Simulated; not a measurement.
# GaAs: relaxing cell and atoms

Aim: for GaAs, one run (relaxing cell and atoms).

Method: DFT r2SCAN, scalar-relativistic, plane waves, PAW.

**Experimental background.**

A printed reference work, textbook reports, for a bulk crystal of GaAs at 298 K: lattice constant a 5.65325 ± 0.00002 Å.

The results are compared with them further down.

## (1) The structure to begin with

It takes space group F-43m (No. 216, cubic). Conventional cell: a = 5.653 Å, b = 5.653 Å, c = 5.653 Å, α = 90.00°, β = 90.00°, γ = 90.00°. Around Ga (site symmetry -43m) lie 4 As at 2.45 Å. As (site symmetry -43m) is surrounded by 4 Ga at 2.45 Å.

Coordinates:

```cif
data_structure
_symmetry_space_group_name_H-M 'F-43m'
_symmetry_Int_Tables_number 216
_cell_length_a 5.6530
_cell_length_b 5.6530
_cell_length_c 5.6530
_cell_angle_alpha 90.000
_cell_angle_beta 90.000
_cell_angle_gamma 90.000
_cell_volume 180.65
loop_
_atom_site_label
_atom_site_type_symbol
_atom_site_symmetry_multiplicity
_atom_site_Wyckoff_symbol
_atom_site_fract_x
_atom_site_fract_y
_atom_site_fract_z
_atom_site_occupancy
Ga1 Ga 4 a 0.00000 0.00000 0.00000 1
As1 As 4 d 0.25000 0.25000 0.75000 1
```

## (2) Relaxing cell and atoms: GaAs, no spin

File input.yaml:

```yaml
crystal:
  lattice:
    - [0.0, 2.8265, 2.8265]
    - [2.8265, 0.0, 2.8265]
    - [2.8265, 2.8265, 0.0]
  atoms:
    - { symbol: Ga, position: [0.0, 0.0, 0.0] }
    - { symbol: As, position: [0.25, 0.25, 0.25] }
scf:
  occupations: { method: gaussian, width: 0.05 }
output:
  forces: true
  stress: true
  eigenvalues: true
  write_density: true
  write_potential: true
  elf: true
  volumetric_format: npy
hamiltonian:
  xc: r2scan
kpoints:
  mp_grid: { grid: [8, 8, 8] }
relax:
  f_tol: 0.003
  cell: { stress_tol: 0.03 }
```

The run is started by

```sh
$ dft run input.yaml --threads 4 --pin off --max-ram 8192MiB --backend cpu --events-out ev --progress --plain --runs-dir out
```

Output:

```text
Warning: RAYON_NUM_THREADS=4 ignored (pool sized by the plan → 4); use --threads N
Engine: dft, x86_64-unknown-linux-gnu
Pseudopotentials: kind: paw
Pseudopotential: Ga, paw, valence charge 13, recommended cutoff 500 eV (meta_gga), Ga.paw
Pseudopotential: As, paw, valence charge 15, recommended cutoff 500 eV (meta_gga), As.paw
Functional definition: r2SCAN
  parameter k0 = 0.174
  parameter k1 = 0.065
  parameter a1 = 4.9479
  exchange = r2scan_x(k0 = k0, k1 = k1, a1 = a1)
  correlation = r2scan_c
Crystal: 2 atoms, lattice volume = 45.162 Å³
Basis set: ecut = 500 eV, 1139 PW (Γ), exchange–correlation on 120×120×120 points (64 copies of the dense FFT grid, shifted against one another)
Bands: 18, of which v1, the nominal top of the filled ones, is band 14 counted from 1 (13 counted from 0)
Symmetry: 24 space group operations
Space group: F-43m (ITA 216), of the structure as read, at distance tolerance 3.6e-5 Å
k-points: 29 of 512 (time reversal used)
Non-local potential: Ga, projectors of the file, l = 0: 2, l = 1: 2, l = 2: 3, l = 3: 1
Non-local potential: As, projectors of the file, l = 0: 2, l = 1: 2, l = 2: 3, l = 3: 1
PAW form: soft (Blöchl's): semilocal exchange-correlation on the pseudo side does not see the compensation charge
PAW frozen core: Ga, regenerated for the run's functional (the file was generated under x = pbe(κ = 0.804, μ = 0.2195149727645171), c = pbe(β = 0.06672455060314922))
PAW frozen core: As, regenerated for the run's functional (the file was generated under x = pbe(κ = 0.804, μ = 0.2195149727645171), c = pbe(β = 0.06672455060314922))
PAW one-centre angular grid: Ga, 590 points (default); XC on 160 Gauss nodes
PAW one-centre angular grid: As, 590 points (default); XC on 160 Gauss nodes
Initial density: superposition of atomic densities (neutral atoms: chi_scale 0, normalization atom), corrected by the library's trained network
Initial wavefunctions: pseudopotential atomic-orbital guess
Functional: x = r2scan, c = r2scan; τ floored in thin density (d = 2e-4 eV/Å³)
SCF iter   1: F=—  HF=-8655.744435 eV  |F-HF|=—  |Δ(HF+E_count)|=         —  Δρ=7.98e-3  dr2=1.08e-2  dr2_τ=4.44e-3  ethr=1.77e-3  ⟨swp⟩=5.7  Hψ=2523  notcnv=0
preconditioner: auto → none  [insulator: Δε(μ)=0.952 eV  Ē_g=16.343 eV  σ=0.050 eV  W_gap=1.00  n_scr=14 (ndim 8)  ℏωp=23.4 eV  f_vac=0.090  D(μ)=0.00/eV (n_scr^D=0)  ε∞_Penn≈3.1]
SCF iter   2: F=—  HF=-8655.754126 eV  |F-HF|=—  |Δ(HF+E_count)|=   9.69e-3  Δρ=1.66e-3  dr2=1.43e-3  dr2_τ=3.64e-5  ethr=3.86e-5  ⟨swp⟩=2.0  Hψ=1276  notcnv=0
SCF iter   3: F=—  HF=-8655.753709 eV  |F-HF|=—  |Δ(HF+E_count)|=   4.17e-4  Δρ=1.53e-3  dr2=3.90e-4  dr2_τ=3.34e-6  ethr=5.11e-6  ⟨swp⟩=2.0  Hψ=785  notcnv=0
SCF iter   4: F=—  HF=-8655.753902 eV  |F-HF|=—  |Δ(HF+E_count)|=   1.94e-4  Δρ=2.88e-4  dr2=2.34e-5  dr2_τ=4.79e-7  ethr=1.39e-6  ⟨swp⟩=3.0  Hψ=969  notcnv=0
SCF iter   5: F=—  HF=-8655.753894 eV  |F-HF|=—  |Δ(HF+E_count)|=   7.99e-6  Δρ=4.95e-5  dr2=1.36e-6  dr2_τ=1.17e-8  ethr=8.37e-8  ⟨swp⟩=2.0  Hψ=928  notcnv=0
SCF iter   6: F=—  HF=-8655.753894 eV  |F-HF|=—  |Δ(HF+E_count)|=   4.52e-7  Δρ=1.43e-5  dr2=1.12e-7  dr2_τ=2.49e-9  ethr=4.86e-9  ⟨swp⟩=2.0  Hψ=928  notcnv=0
SCF iter   7: F=-8655.753894 eV  HF=-8655.753894 eV  |F-HF|=2.68e-9  |Δ(HF+E_count)|=   8.81e-9  Δρ=3.43e-6  dr2=6.79e-9  dr2_τ=4.86e-11  ethr=3.57e-10  ⟨swp⟩=7.9  Hψ=2994  notcnv=0
SCF 1 converged in 7 iterations: F = -8655.753894 eV  dr2 = 6.79e-9
relax step   1: F+E_penalty+E_count = -8655.75389383 eV  Δ(F+E_penalty+E_count) = +0.000e0 eV  max|allowed force component| = 9.021e-17 eV/Å  Δτ_max = 0.0000 Å  P = +0.526 GPa  Ω = 45.162 Å³  (7 SCF iters, dr2 threshold 1.00e-7 eV, accepted)
Crystal: 2 atoms, lattice volume = 45.441 Å³
Initial density: handed on by an earlier stage of this run
Initial wavefunctions: those handed on with the density
iter 1 solved again at ethr=1.37e-7 eV; its pass at ethr=3.10e-3 eV (dr2=3.82e-5 eV) is discarded
SCF iter   1: F=—  HF=-8655.754017 eV  |F-HF|=—  |Δ(HF+E_count)|=         —  Δρ=2.24e-4  dr2=3.35e-5  dr2_τ=7.15e-5  ethr=1.37e-7  ⟨swp⟩=2.1  Hψ=2905  notcnv=0
preconditioner: auto → none  [insulator: Δε(μ)=0.978 eV  Ē_g=16.183 eV  σ=0.050 eV  W_gap=1.00  n_scr=14 (ndim 8)  ℏωp=23.4 eV  f_vac=0.084  D(μ)=0.00/eV (n_scr^D=0)  ε∞_Penn≈3.1]
SCF iter   2: F=—  HF=-8655.754343 eV  |F-HF|=—  |Δ(HF+E_count)|=   3.26e-4  Δρ=1.59e-4  dr2=1.61e-5  dr2_τ=1.15e-7  ethr=1.20e-7  ⟨swp⟩=2.0  Hψ=783  notcnv=0
SCF iter   3: F=—  HF=-8655.754342 eV  |F-HF|=—  |Δ(HF+E_count)|=   1.53e-6  Δρ=6.95e-5  dr2=1.69e-6  dr2_τ=4.09e-8  ethr=5.75e-8  ⟨swp⟩=2.3  Hψ=722  notcnv=0
SCF iter   4: F=-8655.754342 eV  HF=-8655.754342 eV  |F-HF|=6.66e-8  |Δ(HF+E_count)|=   3.58e-7  Δρ=2.27e-5  dr2=1.57e-7  dr2_τ=4.07e-9  ethr=7.14e-10  ⟨swp⟩=6.4  Hψ=3364  notcnv=0
SCF 2 converged in 4 iterations: F = -8655.754342 eV  dr2 = 1.57e-7
relax step   2: F+E_penalty+E_count = -8655.75434207 eV  Δ(F+E_penalty+E_count) = -4.482e-4 eV  max|allowed force component| = 2.631e-17 eV/Å  Δτ_max = 0.0000 Å  P = +0.070 GPa  Ω = 45.441 Å³  energy of the carried Pulay correction = -6.830e-5 eV  (4 SCF iters, dr2 threshold 2.00e-7 eV, accepted)
Crystal: 2 atoms, lattice volume = 45.484 Å³
iter 1 solved again at ethr=5.73e-9 eV; its pass at ethr=3.10e-3 eV (dr2=1.61e-6 eV) is discarded
SCF iter   1: F=—  HF=-8655.754333 eV  |F-HF|=—  |Δ(HF+E_count)|=         —  Δρ=5.31e-5  dr2=1.48e-6  dr2_τ=1.66e-6  ethr=5.73e-9  ⟨swp⟩=2.0  Hψ=2884  notcnv=0
preconditioner: auto → none  [insulator: Δε(μ)=0.963 eV  Ē_g=16.182 eV  σ=0.050 eV  W_gap=1.00  n_scr=14 (ndim 8)  ℏωp=23.4 eV  f_vac=0.084  D(μ)=0.00/eV (n_scr^D=0)  ε∞_Penn≈3.1]
SCF iter   2: F=—  HF=-8655.754341 eV  |F-HF|=—  |Δ(HF+E_count)|=   7.69e-6  Δρ=2.89e-5  dr2=4.46e-7  dr2_τ=4.08e-9  ethr=5.27e-9  ⟨swp⟩=3.0  Hψ=935  notcnv=0
SCF iter   3: F=—  HF=-8655.754341 eV  |F-HF|=—  |Δ(HF+E_count)|=   4.11e-8  Δρ=1.28e-5  dr2=5.80e-8  dr2_τ=1.56e-9  ethr=1.59e-9  ⟨swp⟩=3.0  Hψ=783  notcnv=0
SCF iter   4: F=-8655.754341 eV  HF=-8655.754341 eV  |F-HF|=5.19e-9  |Δ(HF+E_count)|=   1.97e-8  Δρ=3.91e-6  dr2=3.06e-9  dr2_τ=1.09e-10  ethr=4.35e-11  ⟨swp⟩=7.1  Hψ=2805  notcnv=0
SCF 3 converged in 4 iterations: F = -8655.754341 eV  dr2 = 3.06e-9
relax step   3: F+E_penalty+E_count = -8655.75434113 eV  Δ(F+E_penalty+E_count) = +9.369e-7 eV  max|allowed force component| = 3.556e-17 eV/Å  Δτ_max = 0.0000 Å  P = +0.001 GPa  Ω = 45.484 Å³  energy of the carried Pulay correction = -7.879e-5 eV  (4 SCF iters, dr2 threshold 1.22e-8 eV, accepted)
Initial wavefunctions: pseudopotential atomic-orbital guess (no wavefunctions were taken with the density)
iter 1 solved again at ethr=2.15e-7 eV; its pass at ethr=3.10e-3 eV (dr2=6.01e-5 eV) is discarded
SCF iter   1: F=—  HF=-8655.754428 eV  |F-HF|=—  |Δ(HF+E_count)|=         —  Δρ=1.11e-5  dr2=2.20e-8  dr2_τ=7.35e-9  ethr=2.15e-7  ⟨swp⟩=2.6  Hψ=3683  notcnv=0
eigensolver tolerance schedule: the retry pair's looser diagonalisation over-reported the residual by 2735.00 of it (diagonalisation noise at 0.23 of the residual, at the tolerance the schedule requests for it); recorded, not acted on — ethr = c·dr2/N_el stays at c = 1.0e-1
preconditioner: auto → none  [insulator: Δε(μ)=0.961 eV  Ē_g=16.182 eV  σ=0.050 eV  W_gap=1.00  n_scr=14 (ndim 8)  ℏωp=23.4 eV  f_vac=0.084  D(μ)=0.00/eV (n_scr^D=0)  ε∞_Penn≈3.1]
SCF iter   2: F=—  HF=-8655.754428 eV  |F-HF|=—  |Δ(HF+E_count)|=   8.02e-7  Δρ=6.89e-6  dr2=9.41e-9  dr2_τ=2.50e-10  ethr=7.84e-11  ⟨swp⟩=2.1  Hψ=922  notcnv=0
SCF iter   3: F=—  HF=-8655.754428 eV  |F-HF|=—  |Δ(HF+E_count)|=   4.47e-9  Δρ=1.84e-6  dr2=1.97e-9  dr2_τ=3.13e-11  ethr=3.36e-11  ⟨swp⟩=2.0  Hψ=783  notcnv=0
SCF iter   4: F=—  HF=-8655.754428 eV  |F-HF|=—  |Δ(HF+E_count)|=   1.89e-9  Δρ=3.61e-7  dr2=6.00e-11  dr2_τ=9.24e-13  ethr=7.05e-12  ⟨swp⟩=2.0  Hψ=783  notcnv=0
SCF iter   5: F=-8655.754428 eV  HF=-8655.754428 eV  |F-HF|=5.46e-12  |Δ(HF+E_count)|=  9.09e-12  Δρ=9.96e-8  dr2=2.74e-12  dr2_τ=7.48e-14  ethr=1.00e-12  ⟨swp⟩=4.4  Hψ=2264  notcnv=0
SCF 4 converged in 5 iterations: F = -8655.754428 eV  dr2 = 2.74e-12
relax step   4: F+E_penalty+E_count = -8655.75442751 eV  Δ(F+E_penalty+E_count) = -8.638e-5 eV  max|allowed force component| = 3.500e-17 eV/Å  Δτ_max = 0.0000 Å  P = +0.002 GPa  Ω = 45.484 Å³  stress off target by 2.43e-3 GPa  SCF on the basis re-selected at this cell (its energy is not comparable with the rows above)  (5 SCF iters)
basis re-selected at this cell: Δ(F+E_penalty+E_count) = -8.638e-5 eV, ΔP = +0.001 GPa vs the last step (what re-selecting the basis moved, of the pressure what is left beyond the Pulay correction that the steps carried, after the strain that the cell walked since its last selection, with what the two solves' SCF thresholds leave and, on support functions, any second-order correction that the steps lacked; it is no measure of the basis error at this ecutwfc). This SCF's stress stands 2.43e-3 GPa from its target on what of the cell is left free (relax.cell.stress_tol is 3.00e-2 GPa) and its largest allowed force component is 3.50e-17 eV/Å (relax.f_tol is 3.00e-3 eV/Å): within both
SCF converged after 5 iterations
Free energy (F): -8655.754428 eV
Harris-Foulkes:  -8655.754428 eV  (|F-HF|=5.46e-12)
Internal energy: -8655.754428 eV  (E = F + TS)
E sigma→0 (E₀):  -8655.754428 eV
Fermi energy:    8.328584 eV
--- Per-component energies (eV) ---
  E_band       = -333.294648
  E_kinetic    = 218.426877
  E_local      = -3929.022527  (includes V_loc(G=0)·N_el)
  E_nonlocal   = -242.885977
  E_hartree    = 1981.088925
  E_xc         = -136.541275
  E_vxc        = -143.821242  (∫ρ·V_xc dr)
  E_paw        = -3852.032581  (= ΣΔE_a)
  E_vpaw       = -205.681492  (= ΣTr[D̂ρ^β])
  E_aug_tail   = -0.000044  (compensation charges beyond the density's cutoff)
  E_vtau       = 7.511858  (kinetic-family band-sum trace: ∫τ·v_τ [+ j·A + Jᵃ·Aᵃ] dr)
  E_ewald      = -2692.677348
  E_core_change = -2.110478  (= ΣΔE_core)
  E_smearing   = -0.000000  (= −TS)
  E_closure    = 0.000000  (closes the sum)
  Σ components = -8655.754428   (vs F -8655.754428, Δ=0.00e0)
--- Forces (eV/Å), atoms counted from 1 ---
  atom   1  Ga     0.00000000    -0.00000000    -0.00000000
  atom   2  As    -0.00000000    -0.00000000     0.00000000
  max |Σ_I F_I| component: 6.88e-17 eV/Å
--- Stress (GPa, compression-positive) ---
        0.002433       0.000000       0.000000
        0.000000       0.002433       0.000000
        0.000000       0.000000       0.002433
  P = ⅓ Tr σ = 0.0024 GPa (0.024 kbar)
--- Band table (eV; the first three rows and the last of 29) ---
  k-point 0: bands = ["-27.9341", "-27.9341", "-27.9341", "-27.9218", "-27.9218", "-7.3736", "-7.3736", "-7.3736", "-7.2863", "-7.2863", "-5.3121", "7.8464", "7.8464", "7.8464", "8.8079", "11.8941", "11.8941", "11.8941"]
  k-point 1: bands = ["-27.9341", "-27.9340", "-27.9340", "-27.9218", "-27.9218", "-7.3886", "-7.3699", "-7.3699", "-7.2864", "-7.2864", "-5.1214", "5.9375", "7.6065", "7.6065", "9.7992", "12.2523", "12.2523", "12.4086"]
  k-point 2: bands = ["-27.9340", "-27.9336", "-27.9336", "-27.9217", "-27.9217", "-7.4210", "-7.3616", "-7.3616", "-7.2860", "-7.2860", "-4.5904", "3.6718", "7.1525", "7.1525", "9.6573", "12.7920", "12.7920", "14.2768"]
  k-point 28: bands = ["-27.9338", "-27.9333", "-27.9321", "-27.9219", "-27.9211", "-7.4811", "-7.3393", "-7.3263", "-7.2975", "-7.2823", "-2.6566", "1.0875", "4.2364", "4.4443", "12.8468", "12.9122", "13.7417", "14.3348"]
--- Relaxed structure (3 steps of the walk, 3 accepted, 1 SCFs on fresh bases) ---
  F+E_penalty+E_count = -8655.75442751 eV   max|allowed force component| = 3.500e-17 eV/Å   (the final SCF, on the basis selected at the relaxed cell)
  cell:  # Å, volume = 45.4844 Å³
    - [2.5636090540505946e-34, 2.8332019237940007, 2.8332019237940007]
    - [2.8332019237940007, 5.402686658629605e-33, 2.8332019237940007]
    - [2.8332019237940007, 2.8332019237940007, 5.859677837829929e-33]
  atoms:
    - { symbol: Ga, position: [-8.602464372152434e-34, 8.432118543000901e-34, 7.012569966738123e-34] }
    - { symbol: As, position: [0.25, 0.25, 0.25] }
```

It took 5.4 s on 4 threads of Intel Xeon Platinum 8488C (Sapphire Rapids), shared host; peak memory 0.56 GiB.

Relaxation path:

| step | E - E(step 1) (eV/cell) | largest force component (eV/Å) | pressure (GPa) | volume (Å³) |
| --- | --- | --- | --- | --- |
| 1 | 0.0000 | 0.0000 | 0.53 | 45.16 |
| 2 | -0.0004 | 0.0000 | 0.07 | 45.44 |
| 3 | -0.0004 | 0.0000 | 0.00 | 45.48 |
| 4 | -0.0005 | 0.0000 | 0.00 | 45.48 |

Step 1 is the start. Step 4 repeats the geometry before it on a plane-wave basis chosen anew for that cell, so its energy need not be comparable with the rows above.

Lengths and angles in the start's conventional setting:

|  | before | after | change |
| --- | --- | --- | --- |
| a (Å) | 5.653 | 5.666 | +0.2 % |
| b (Å) | 5.653 | 5.666 | +0.2 % |
| c (Å) | 5.653 | 5.666 | +0.2 % |
| volume (Å³/atom) | 22.58 | 22.74 | +0.7 % |
| shortest distance (Å) | 2.448 | 2.454 | +0.2 % |
| space group (0.01 Å) | F-43m | F-43m | same |

The run keeps the 24 symmetry operations of the start, so it could not have lowered the symmetry.

The maps below are laid out on this run's own conventional cell (a, b, c = 5.666, 5.666, 5.666 Å).

Density in a lattice plane of the grid's cell (edges 5.67 and 5.67 Å, at 0.000 of the third edge), which holds Ga.

Ten even steps from ' ' (0.02 e/Å³) to '@' (52.59 e/Å³):
```
==::                                          ::
                                                
                                                
                                                
                                                
                                                
                                                
                                                
                      ::==::                    
                    ..++@@++..                  
                      ::==::                    
                                                
                                                
                                                
                                                
                                                
                                                
                                                
==::                                          ::
@@++..                                      ..++
```
Columns run along the first of these edges and rows up along the second, over one cell in 24 and 20 even steps from the bottom left corner. Atoms in the plane (fractional): Ga at (0.00, 0.00), Ga at (0.50, 0.50).

ELF in the same plane.

Values, 12 rows by 12 columns:
```
0.07 0.18 0.29 0.34 0.15 0.04 0.02 0.04 0.15 0.34 0.30 0.18
0.24 0.29 0.51 0.49 0.33 0.15 0.07 0.15 0.33 0.49 0.51 0.30
0.24 0.34 0.49 0.53 0.49 0.34 0.24 0.34 0.49 0.53 0.49 0.34
0.07 0.15 0.33 0.49 0.51 0.29 0.24 0.30 0.51 0.49 0.33 0.15
0.02 0.04 0.15 0.34 0.29 0.18 0.07 0.18 0.30 0.34 0.15 0.04
0.01 0.02 0.07 0.24 0.24 0.07 0.45 0.07 0.24 0.24 0.07 0.02
0.02 0.04 0.15 0.34 0.30 0.18 0.07 0.18 0.29 0.34 0.15 0.04
0.07 0.15 0.33 0.49 0.51 0.30 0.24 0.29 0.51 0.49 0.33 0.15
0.24 0.34 0.49 0.53 0.49 0.34 0.24 0.34 0.49 0.53 0.49 0.34
0.24 0.30 0.51 0.49 0.33 0.15 0.07 0.15 0.33 0.49 0.51 0.29
0.07 0.18 0.30 0.34 0.15 0.04 0.02 0.04 0.15 0.34 0.29 0.18
0.45 0.07 0.24 0.24 0.07 0.02 0.01 0.02 0.07 0.24 0.24 0.07
```
Columns run along the first of these edges and rows up along the second, over one cell in 12 and 12 even steps from the bottom left corner. Atoms in the plane (fractional): Ga at (0.00, 0.00), Ga at (0.50, 0.50).

Both are smooth fields of the valence electrons: close to the nuclei they are not physical.

The highest ELF values outside the cores: 0.80 on the As–Ga line, 1.1 Å from As.

## (3) Summary of results

| step | volume (Å³/atom) | pressure (GPa) | energy (eV) | gap on the mesh (eV) | time |
| --- | --- | --- | --- | --- | --- |
| 2 | 22.74 | 0.0 | -8655.754 | 0.96 | 5.4 s |

| quantity | value |
| --- | --- |
| relaxed cell, step 2 (conventional) | a = 5.666 Å, b = 5.666 Å, c = 5.666 Å, α = 90.00°, β = 90.00°, γ = 90.00° |

In words: A measured lattice constant a of GaAs is 5.65325 Å (298 K; a printed reference work, textbook); the calculated 5.666 Å misses it by +0.2 %. That is the cell relaxed with r2SCAN, without thermal expansion or zero-point motion.

The gaps are Kohn-Sham values of a semilocal functional, not quasiparticle or optical gaps. Such gaps usually fall short of the measured ones.
